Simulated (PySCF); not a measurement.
# One shape, several levels: RbCl (SMILES [Cl][Rb])

Aim: a comparison of 6 runs (B2PLYP/SBKJC, B3LYP/SBKJC, M06-2X/SBKJC, PBE/SBKJC, MP2/SBKJC, BCCD(T)/SBKJC) of RbCl. Input form: a Python script.

The calculation is run with PySCF 2.14.0.

4 further runs of the same task are left out: 4 set aside as unsound or not needed.

**What is known from experiment.**

These values come from reference works and describe the diatomic molecule in the gas phase. Microwave spectroscopy gives an equilibrium bond length $r_e = 2.7869\ \mathrm{\AA}$ [6]; a second compilation has the rounded figure $2.79\ \mathrm{\AA}$ [5]. The dipole moment is $10.48\ \mathrm{D}$ [5], against roughly $13\ \mathrm{D}$ for two unit point charges at this distance, the difference reflecting the mutual polarization of the ions. The electron affinity of the molecule is $0.544 \pm 0.01\ \mathrm{eV}$ [1].

For the $^{35}\mathrm{Cl}$ nucleus the quadrupole coupling is $0.774\ \mathrm{MHz}$ in magnitude [7], also compiled as $eqQ = 0.77\ \mathrm{MHz}$ [8]. This is tiny beside the coupling in a free chlorine atom, as befits a nearly closed-shell chloride ion.

The dissociation energy $D_e$ to the separated ions $\mathrm{Rb^+}$ and $\mathrm{Cl^-}$ is $4.917\ \mathrm{eV}$ [2]. Atomization to neutral Rb and Cl takes $100.5\ \mathrm{kcal/mol}$ [3], or about $4.4\ \mathrm{eV}$. The ionic limit lies higher by the ionization energy of Rb less the electron affinity of Cl, roughly $0.6\ \mathrm{eV}$, so the two energies are consistent. Both $r_e$ and $D_e$ refer to the minimum of the potential curve and can be compared with a static calculation without vibrational correction.

More doubtful is a bond dissociation energy of $444\ \mathrm{kJ/mol}$ [4], an older compiled value that lies above the usual figure of about $428\ \mathrm{kJ/mol}$.

Sources

[1] a printed reference work, on electron affinities of molecules and radicals
[2] a printed reference work, on ionic bond model for alkali halide molecules
[3] a printed reference work, on bond energies and atomization of binary compounds
[4] a printed reference work, on melting points, boiling points and bond dissociation energies
[5] a printed reference work, on dipole moments and bond data of small molecules
[6] a printed reference work, on gas-phase molecular structures of inorganic molecules
[7] a printed reference work, on nuclear quadrupole coupling in diatomic halides
[8] a printed reference work, on nuclear quadrupole coupling constants in molecules

The runs below aren't set against these values.

**1. The system as given**

RbCl: 2 atoms, total charge 0, spin state singlet. As SMILES, `[Cl][Rb]`. The Cl1–Rb2 distance was set to 3.258 Å, away from the relaxed value.

Bond lengths: Cl1–Rb2 3.258 Å.

**2. A single-point energy at B2PLYP/SBKJC (core potential) (run 1)**

Contents of calc.py:

```python
from pyscf import gto, dft, mp

molecule = gto.M(
    atom='''
Cl   0.000000   0.000000  -0.542980
Rb   0.000000   0.000000   2.714820
''',
    charge=0,
    ecp={'Cl': 'sbkjc', 'Rb': 'sbkjc'},
    verbose=4,
    max_memory=1860,
    basis='sbkjc',
)

mf = dft.RKS(molecule, xc='0.53*HF + 0.47*B88, 0.73*LYP')
mf.grids.level = 5
mf.conv_tol = 1e-10
mf.kernel()
if not mf.converged:
    mf = mf.newton().run(mf.mo_coeff, mf.mo_occ)

pt = mp.MP2(mf).run()
energy = mf.e_tot + 0.27 * pt.e_corr
print('PT2 part  %.8f' % (0.27 * pt.e_corr))
print('Final energy', energy)
```

Launch:

```bash
OMP_NUM_THREADS=1 python calc.py
```

What it wrote:

```text
PySCF version 2.14.0

[... 66 lines left out ...]
converged SCF energy = -15.0499013550759
[... 1 line left out ...]
******** <class 'pyscf.mp.mp2.RMP2'> ********
nocc = 4, nmo = 16
E(RMP2) = -15.0895695941297  E_corr = -0.039668239053837
E(SCS-RMP2) = -15.0893268773054  E_corr = -0.0394255222295244
E_corr(same-spin) = -0.00943426688663076
E_corr(oppo-spin) = -0.0302339721672063
PT2 part  -0.01071042
Final energy -15.060611779620393
```

Wall time 1.2 s (1 thread of Arm Neoverse V2, shared host); peak memory 0.16 GiB.

**3. A single-point energy at B3LYP/SBKJC (core potential) (run 2)**

Contents of run.py:

```python
from pyscf import gto, dft

molecule = gto.M(
    atom='''
Cl     0.000000     0.000000    -1.026083
Rb     0.000000     0.000000     5.130266
''',
    max_memory=1860,
    unit='bohr',
    verbose=3,
    charge=0,
    basis='sbkjc',
    ecp='sbkjc',
)

calc0 = dft.RKS(molecule)
calc0.xc = 'b3lyp'
calc0.grids.level = 5
calc0.conv_tol = 1e-10
calc0.kernel()
if not calc0.converged:
    calc0 = calc0.newton().run(calc0.mo_coeff, calc0.mo_occ)

e_final = calc0.e_tot
print('E = %.10f Eh' % e_final)
```

Launch:

```bash
OMP_NUM_THREADS=1 python run.py
```

What it wrote:

```text
converged SCF energy = -15.1527370764407
E = -15.1527370764 Eh
```

It took 1.2 s on 1 thread of Arm Neoverse V2, shared host; peak memory 0.16 GiB.

**4. A single-point energy at M06-2X/SBKJC (core potential) (run 3)**

Contents of job.py:

```python
from pyscf import gto, dft

mol = gto.M(
    atom='Cl 0.000000 0.000000 -0.542980; Rb 0.000000 0.000000 2.714820',
    max_memory=1860,
    verbose=4,
    ecp='sbkjc',
    spin=0,
    basis='sbkjc',
)

ks = dft.RKS(mol)
ks.xc = 'm06-2x'
ks.conv_tol = 1e-10
ks.grids.level = 5
ks.kernel()
if not ks.converged:
    ks = ks.newton().run(ks.mo_coeff, ks.mo_occ)

etot = ks.e_tot
print('E = %.10f Eh' % etot)
```

Launch:

```bash
OMP_NUM_THREADS=1 python job.py
```

What it wrote:

```text
PySCF version 2.14.0

[... 67 lines left out ...]
converged SCF energy = -15.1080574852211
E = -15.1080574852 Eh
```

It took 1.6 s on 1 thread of Arm Neoverse V2, shared host; peak memory 0.17 GiB.

Runs 4 to 5 aren't shown in full; the table further down has their settings and results.

**5. The energy at BCCD(T)/SBKJC (core potential) (run 6)**

Contents of start.xyz:

```xyz
2

Cl     0.000000     0.000000    -0.542980
Rb     0.000000     0.000000     2.714820
```

Contents of run.py:

```python
from pyscf import gto, cc
from pyscf.cc.bccd import bccd_kernel_

mol = gto.Mole()
mol.atom = 'start.xyz'
mol.max_memory = 1860
mol.ecp = {'Cl': 'sbkjc', 'Rb': 'sbkjc'}
mol.basis = 'sbkjc'
mol.verbose = 3
mol.build()

mf = mol.RHF()
mf.conv_tol = 1e-10
mf.kernel()
if not mf.converged:
    mf = mf.newton().run(mf.mo_coeff, mf.mo_occ)

mycc = cc.CCSD(mf).run()
mycc = bccd_kernel_(mycc, diis=True)
e_t = mycc.ccsd_t()
e_final = mycc.e_tot + e_t
print('Final energy', e_final)
```

Launch:

```bash
OMP_NUM_THREADS=1 python run.py
```

What it wrote:

```text
converged SCF energy = -14.8979108539665
E(CCSD) = -14.93456122895374  E_corr = -0.03665037498720279
BCCD loop starts.

[... 21 lines left out ...]
CCSD converged
[... 23 lines left out ...]
CCSD converged
[... 21 lines left out ...]
CCSD converged
[... 21 lines left out ...]
CCSD converged
[... 3 lines left out ...]
******** <class 'pyscf.cc.ccsd.CCSD'> ********
CC2 = 0
CCSD nocc = 4, nmo = 16
max_cycle = 50
direct = 0
conv_tol = 1e-07
conv_tol_normt = 1e-05
diis_space = 6
diis_start_cycle = 0
diis_start_energy_diff = 1e+09
Init E_corr(CCSD) = -0.0372784646358131
cycle = 1  E_corr(CCSD) = -0.037279041556162  dE = -5.76920349e-07  norm(t1,t2) = 1.75252e-05
cycle = 2  E_corr(CCSD) = -0.0372788122094475  dE = 2.29346714e-07  norm(t1,t2) = 3.64264e-06
cycle = 3  E_corr(CCSD) = -0.0372788231364194  dE = -1.09269718e-08  norm(t1,t2) = 2.68317e-06
CCSD converged
E(CCSD) = -14.9343688051539  E_corr = -0.03727882313641936
BCC iter:    4  E:     -14.934368805154  dE:    7.758e-08  |t1|:    3.065e-06
CCSD(T) correction = -0.000632626543481418
Final energy -14.935001431697378
```

It took 1.1 s on 1 thread of Arm Neoverse V2, shared host; peak memory 0.12 GiB.

**6. Overview of the runs**

| run | level | frozen core orbitals | integration grid | energy (Eh) | dipole moment (D) of the reference | HOMO energy (eV) | LUMO energy (eV) | wall time |
| --- | --- | --- | --- | --- | --- | --- | --- | --- |
| 1 | B2PLYP/SBKJC (core potential) | 0 | 5 | -15.060612 | 14.74 | -5.93 | -1.03 | 1.2 s |
| 2 | B3LYP/SBKJC (core potential) | – | 5 | -15.152737 | 14.39 | -4.56 | -1.48 | 1.2 s |
| 3 | M06-2X/SBKJC (core potential) | – | 5 | -15.108057 | 14.76 | -5.98 | -1.24 | 1.6 s |
| 4 | PBE/SBKJC (core potential) | – | 5 | -15.137112 | 14.07 | -3.55 | -1.65 | 1.1 s |
| 5 | MP2/SBKJC (core potential) | 0 | – | -14.929796 | 15.00 | -7.95 | -0.57 | 0.62 s |
| 6 | BCCD(T)/SBKJC (core potential) | 0 | – | -14.935001 | – | – | – | 1.1 s |

**7. Outcome**

```
                 quantity         value
      run 6: total energy  -14.93500 Eh
run 6: correlation energy     -37.1 mEh
    run 6: (T) correction     -0.63 mEh
```

Over runs 1, 2, 3, 4 the dipole moment (its size) runs from 14.07 D (PBE/SBKJC) to 14.76 D (M06-2X/SBKJC). Over runs 1, 2, 3, 4 the HOMO–LUMO gap runs from 1.91 eV (PBE/SBKJC) to 4.90 eV (B2PLYP/SBKJC). A double hybrid's value is that of its SCF part. Totals of different functionals can't be ranked against each other. All runs together took 6.9 s, the longest 1.6 s.
